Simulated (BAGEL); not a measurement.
# C2F4 (tetrafluoroethylene) at 3 levels

We compute a comparison of 3 runs (B3LYP/6-31G*, PBE0/6-31G*, RI-MP2/6-31G*) of C2F4 (tetrafluoroethylene). 

Program for the calculation: BAGEL 1.2.2.

1 further run of the same task is left out (set aside as unsound or not needed).

**Experimental background.**

Tetrafluoroethylene, C₂F₄: measured energies and geometry of the free molecule

These values for gaseous C₂F₄ come from reference works. Dissociative photoionization gives 0 K onsets of 13.717 ± 0.007 eV for CF₃⁺ + CF, 13.740 ± 0.01 eV for CF⁺ + CF₃ and 14.16 ± 0.04 eV for CF₂⁺ + CF₂ [1]. The first two channels differ only in which fragment carries the charge, so their separation of 0.023 eV is the difference between the ionization energies of CF and CF₃. The 0 K onset for CF⁺ + CF₂ + F is 17.39 ± 0.06 eV [1]. It lies 3.65 eV above that for CF⁺ + CF₃, which corresponds to the energy needed to remove F from CF₃. Loss of F from excited states, giving C₂F₃⁺, sets in at 15.88 ± 0.03 eV [1]; this onset is better taken as an upper limit to the ground-state reaction energy than as that energy itself.

The first ionization potential is 10.12 eV [2], close to the well-known adiabatic value. A vertical energy calculated at the neutral geometry lies higher, because the C=C bond lengthens on ionization.

The C–F bond length from gas electron diffraction is 1.319 Å [5]. The F–C–F angle is given as 112.4° [4] and as 114° [3]; the latter is an older, rounded value, and the former is preferred.

The compiled formation enthalpies are doubtful. They are −155.5 kcal/mol at 298.15 K and −154.68 kcal/mol at 0 K [7], and −650.6 kJ/mol [6], which is the 298.15 K value in other units and not independent support. All are old and not negative enough: the usual room-temperature value is now about −675 kJ/mol.

Sources

[1] a printed reference work, on dissociative photoionization thermochemistry of fluorinated ethenes
[2] a printed reference work, on ionization potentials of molecular species
[3] a printed reference work, on bond angles and electron pair repulsion in molecules
[4] a printed reference work, on molecular geometry and bond angles from electron pair domains
[5] a printed reference work, on gas-phase molecular structures of organic and organometallic molecules
[6] a printed reference work, on thermochemistry of gases and solids in plasma processing
[7] a printed reference work, on thermochemical properties of small carbon compounds

This is context; the session makes no direct comparison.

### Step 1. The molecule

C2F4: 6 atoms, total charge 0, spin state singlet. As SMILES, `FC(F)=C(F)F`. The shape is that of a PBE0-D4/def2-TZVP optimisation.

Bond lengths: F1–C2 1.310 Å, C2–F3 1.310 Å, C2–C4 1.320 Å, C4–F5 1.310 Å, C4–F6 1.310 Å. Angles: F1–C2–F3 113.3°, F1–C2–C4 123.4°, F3–C2–C4 123.4°, C2–C4–F5 123.4°, C2–C4–F6 123.4°, F5–C4–F6 113.3°.

### Step 2. A single-point energy at B3LYP/6-31G(d) (density fitting with qzvpp-jkfit, spherical functions) (run 1)

The input, input.json:

```json
{ "bagel": [

{
  "title": "molecule",
  "basis": "6-31gs.json",
  "df_basis": "qzvpp-jkfit",
  "angstrom": "true",
  "geometry": [
    { "atom": "F", "xyz": [       1.169200,      -1.134500,      -0.708000 ] },
    { "atom": "C", "xyz": [       0.202500,      -0.640200,       0.025700 ] },
    { "atom": "F", "xyz": [      -0.337500,      -1.520600,       0.832300 ] },
    { "atom": "C", "xyz": [      -0.188400,       0.618800,      -0.041100 ] },
    { "atom": "F", "xyz": [       0.351500,       1.499300,      -0.847600 ] },
    { "atom": "F", "xyz": [      -1.155200,       1.113100,       0.692600 ] }
  ]
},

{ "title": "ks", "xc_func": "b3lyp" },

{ "title": "print", "file": "orbitals.molden", "orbitals": "true" }

]}
```

The basis set 6-31G* is read from a file made from the Basis Set Exchange's data (not shown).

Command:

```console
$ BAGEL_NUM_THREADS=1 BAGEL input.json > input.out
```

The program printed:

```text
* using 1 threads per process

  ===============================================================
  ===============================================================

  *** Geometry ***

  { "atom" : "F", "xyz" : [      2.209468,     -2.143894,     -1.337926 ] },
  { "atom" : "C", "xyz" : [      0.382670,     -1.209803,      0.048566 ] },
  { "atom" : "F", "xyz" : [     -0.637783,     -2.873518,      1.572819 ] },
  { "atom" : "C", "xyz" : [     -0.356024,      1.169363,     -0.077668 ] },
  { "atom" : "F", "xyz" : [      0.664239,      2.833266,     -1.601732 ] },
  { "atom" : "F", "xyz" : [     -2.183012,      2.103454,      1.308824 ] },

  Number of auxiliary basis functions:      458

  Since a DF basis is specified, we compute 2- and 3-index integrals:
    o Being stored without compression. Storage requirement is 0.026 GB

  Number of basis functions:       84
  Number of electrons      :       48

    * METHOD: MOLECULE                             0.21

  *** Kohn-Sham DFT ***

    * Removing 10545 points whose weight is below 1.00e-10
    * Grid points: 78891

  === Nuclear Repulsion ===
   245.5552206897

       - DIIS with orbital gradients will be used.

  === KS iteration (b3lyp / 6-31gs.json) ===
      0       -451.05905402          0.13689140           0.29
      1       -458.50911871          0.15791613           0.28
      2       -462.39986471          0.12554549           0.30
      3       -474.77828037          0.04509181           0.30
      4       -475.42988026          0.01094028           0.29
      5       -475.46910451          0.00696559           0.28
      6       -475.49037569          0.00295811           0.27
      7       -475.49387925          0.00047446           0.29
      8       -475.49395039          0.00014430           0.28
      9       -475.49395356          0.00011680           0.28
     10       -475.49395919          0.00000821           0.28
     11       -475.49395919          0.00000799           0.28
     12       -475.49395922          0.00000022           0.28
     13       -475.49395922          0.00000013           0.29
     14       -475.49395922          0.00000003           0.29
     15       -475.49395922          0.00000002           0.28
     16       -475.49395922          0.00000001           0.29
    * SCF iteration converged.

    * Permanent dipole moment:
           (   -0.000166,     0.000079,     0.000122) a.u.

    * METHOD: KS                                   5.12

    * METHOD: PRINT                                0.01

  ===============================================================
```

Wall time 5.7 s (1 thread of Arm Neoverse V2, shared host); peak memory 0.34 GiB.

### Step 3. The energy at PBE0/6-31G(d) (density fitting with qzvpp-jkfit, spherical functions) (run 2)

The input, calc.json:

```json
{ "bagel" : [

{
  "title" : "molecule",
  "basis" : "6-31gs.json",
  "df_basis" : "qzvpp-jkfit",
  "angstrom" : true,
  "geometry" : [
    { "atom" : "F", "xyz" : [    1.169200,   -1.134500,   -0.708000 ] },
    { "atom" : "C", "xyz" : [    0.202500,   -0.640200,    0.025700 ] },
    { "atom" : "F", "xyz" : [   -0.337500,   -1.520600,    0.832300 ] },
    { "atom" : "C", "xyz" : [   -0.188400,    0.618800,   -0.041100 ] },
    { "atom" : "F", "xyz" : [    0.351500,    1.499300,   -0.847600 ] },
    { "atom" : "F", "xyz" : [   -1.155200,    1.113100,    0.692600 ] }
  ]
},
{
  "title" : "ks",
  "xc_func" : "pbe0"
},
{
  "title" : "print",
  "file" : "orbitals.molden",
  "orbitals" : true
}

]}
```

The basis set 6-31G* is read from a file made from the Basis Set Exchange's data (not shown).

Command:

```console
$ BAGEL_NUM_THREADS=1 BAGEL calc.json > calc.out
```

The program printed:

```text
* using 1 threads per process

  ===============================================================
  ===============================================================

  *** Geometry ***

  { "atom" : "F", "xyz" : [      2.209468,     -2.143894,     -1.337926 ] },
  { "atom" : "C", "xyz" : [      0.382670,     -1.209803,      0.048566 ] },
  { "atom" : "F", "xyz" : [     -0.637783,     -2.873518,      1.572819 ] },
  { "atom" : "C", "xyz" : [     -0.356024,      1.169363,     -0.077668 ] },
  { "atom" : "F", "xyz" : [      0.664239,      2.833266,     -1.601732 ] },
  { "atom" : "F", "xyz" : [     -2.183012,      2.103454,      1.308824 ] },

  Number of auxiliary basis functions:      458

  Since a DF basis is specified, we compute 2- and 3-index integrals:
    o Being stored without compression. Storage requirement is 0.026 GB

  Number of basis functions:       84
  Number of electrons      :       48

    * METHOD: MOLECULE                             0.19

  *** Kohn-Sham DFT ***

    * Removing 10545 points whose weight is below 1.00e-10
    * Grid points: 78891

  === Nuclear Repulsion ===
   245.5552206897

       - DIIS with orbital gradients will be used.

  === KS iteration (pbe0 / 6-31gs.json) ===
      0       -450.57209691          0.13658837           0.29
      1       -460.29870655          0.14947118           0.28
      2       -463.15684617          0.12215208           0.28
      3       -474.61575175          0.03466163           0.28
      4       -474.98996459          0.00973019           0.29
      5       -475.02610273          0.00557095           0.29
      6       -475.04058758          0.00205583           0.29
      7       -475.04231603          0.00030022           0.29
      8       -475.04234474          0.00007488           0.29
      9       -475.04234501          0.00007187           0.29
     10       -475.04234724          0.00000413           0.29
     11       -475.04234724          0.00000321           0.30
     12       -475.04234725          0.00000076           0.29
     13       -475.04234725          0.00000041           0.29
     14       -475.04234725          0.00000004           0.30
     15       -475.04234725          0.00000002           0.30
     16       -475.04234725          0.00000001           0.29
     17       -475.04234725          0.00000000           0.29
    * SCF iteration converged.

    * Permanent dipole moment:
           (   -0.000167,     0.000080,     0.000122) a.u.

    * METHOD: KS                                   5.55

    * METHOD: PRINT                                0.01

  ===============================================================
```

Run time: 6 s. Hardware: 1 thread of Arm Neoverse V2, shared host; peak memory 0.34 GiB.

### Step 4. A single-point energy at RI-MP2/6-31G(d) (density fitting with qzvpp-jkfit, spherical functions) (run 3)

The input, input.json:

```json
{ "bagel" : [

{
  "title" : "molecule",
  "basis" : "6-31gs.json",
  "df_basis" : "qzvpp-jkfit",
  "angstrom" : true,
  "geometry" : [
    { "atom" : "F", "xyz" : [    1.169200,   -1.134500,   -0.708000 ] },
    { "atom" : "C", "xyz" : [    0.202500,   -0.640200,    0.025700 ] },
    { "atom" : "F", "xyz" : [   -0.337500,   -1.520600,    0.832300 ] },
    { "atom" : "C", "xyz" : [   -0.188400,    0.618800,   -0.041100 ] },
    { "atom" : "F", "xyz" : [    0.351500,    1.499300,   -0.847600 ] },
    { "atom" : "F", "xyz" : [   -1.155200,    1.113100,    0.692600 ] }
  ]
},
{
  "title" : "hf"
},
{
  "title" : "mp2",
  "ncore" : 6
}

]}
```

The basis set 6-31G* is read from a file made from the Basis Set Exchange's data (not shown).

Command:

```console
$ BAGEL_NUM_THREADS=1 BAGEL input.json > input.out
```

The program printed:

```text
* using 1 threads per process

  ===============================================================
  ===============================================================

  *** Geometry ***

  { "atom" : "F", "xyz" : [      2.209468,     -2.143894,     -1.337926 ] },
  { "atom" : "C", "xyz" : [      0.382670,     -1.209803,      0.048566 ] },
  { "atom" : "F", "xyz" : [     -0.637783,     -2.873518,      1.572819 ] },
  { "atom" : "C", "xyz" : [     -0.356024,      1.169363,     -0.077668 ] },
  { "atom" : "F", "xyz" : [      0.664239,      2.833266,     -1.601732 ] },
  { "atom" : "F", "xyz" : [     -2.183012,      2.103454,      1.308824 ] },

  Number of auxiliary basis functions:      458

  Since a DF basis is specified, we compute 2- and 3-index integrals:
    o Being stored without compression. Storage requirement is 0.026 GB

  Number of basis functions:       84
  Number of electrons      :       48

    * METHOD: MOLECULE                             0.19

  *** RHF ***

  === Nuclear Repulsion ===
   245.5552206897

      * DIIS with orbital gradients will be used.

  === RHF iteration (6-31gs.json) ===
      0       -473.15780272          0.02374258           0.07
      1       -473.30909515          0.01620180           0.07
      2       -473.40894624          0.00124007           0.07
      3       -473.41015043          0.00018400           0.07
      4       -473.41018641          0.00005523           0.07
      5       -473.41018998          0.00000989           0.07
      6       -473.41019007          0.00000186           0.07
      7       -473.41019007          0.00000064           0.07
      8       -473.41019007          0.00000023           0.07
      9       -473.41019007          0.00000003           0.07
     10       -473.41019007          0.00000001           0.07
    * SCF iteration converged.

    * Permanent dipole moment:
           (   -0.000186,     0.000095,     0.000129) a.u.

    * METHOD: HF                                   0.88

  *** RHF ***

  === Nuclear Repulsion ===
   245.5552206897

      * DIIS with orbital gradients will be used.

  === RHF iteration (6-31gs.json) ===
      0       -473.41019007          0.00000000           0.07
    * SCF iteration converged.

    * Permanent dipole moment:
           (   -0.000186,     0.000095,     0.000129) a.u.

  === DF-MP2 calculation ===

    * freezing 6 orbitals
    * 3-index integral transformation done
    * assembly done

      MP2 correlation energy:   -0.9164608171      0.06

      MP2 total energy:       -474.3266508905

    * METHOD: MP2                                  0.21

  ===============================================================
```

Run time: 1.4 s. Hardware: 1 thread of Arm Neoverse V2, shared host; peak memory 0.11 GiB.

### Step 5. All runs side by side

```csv
run,level,frozen core orbitals,energy (Eh),dipole moment (D),HOMO energy (eV),LUMO energy (eV),wall time
1,"B3LYP/6-31G* (density fitting with qzvpp-jkfit, spherical functions)",–,-475.493959,0.00,-6.78,1.03,5.7 s
2,"PBE0/6-31G* (density fitting with qzvpp-jkfit, spherical functions)",–,-475.042347,0.00,-7.07,1.29,6 s
3,"RI-MP2/6-31G* (density fitting with qzvpp-jkfit, spherical functions)",6,-474.326651,–,–,–,1.4 s
```

### Step 6. Summary of results

| quantity | value |
| --- | --- |
| run 3: total energy | -474.32665 Eh |
| run 3: correlation energy (6 core orbitals frozen) | -916.5 mEh |

What this shows: Totals of different functionals can't be ranked against each other. All runs together took 13 s, the longest 6 s.
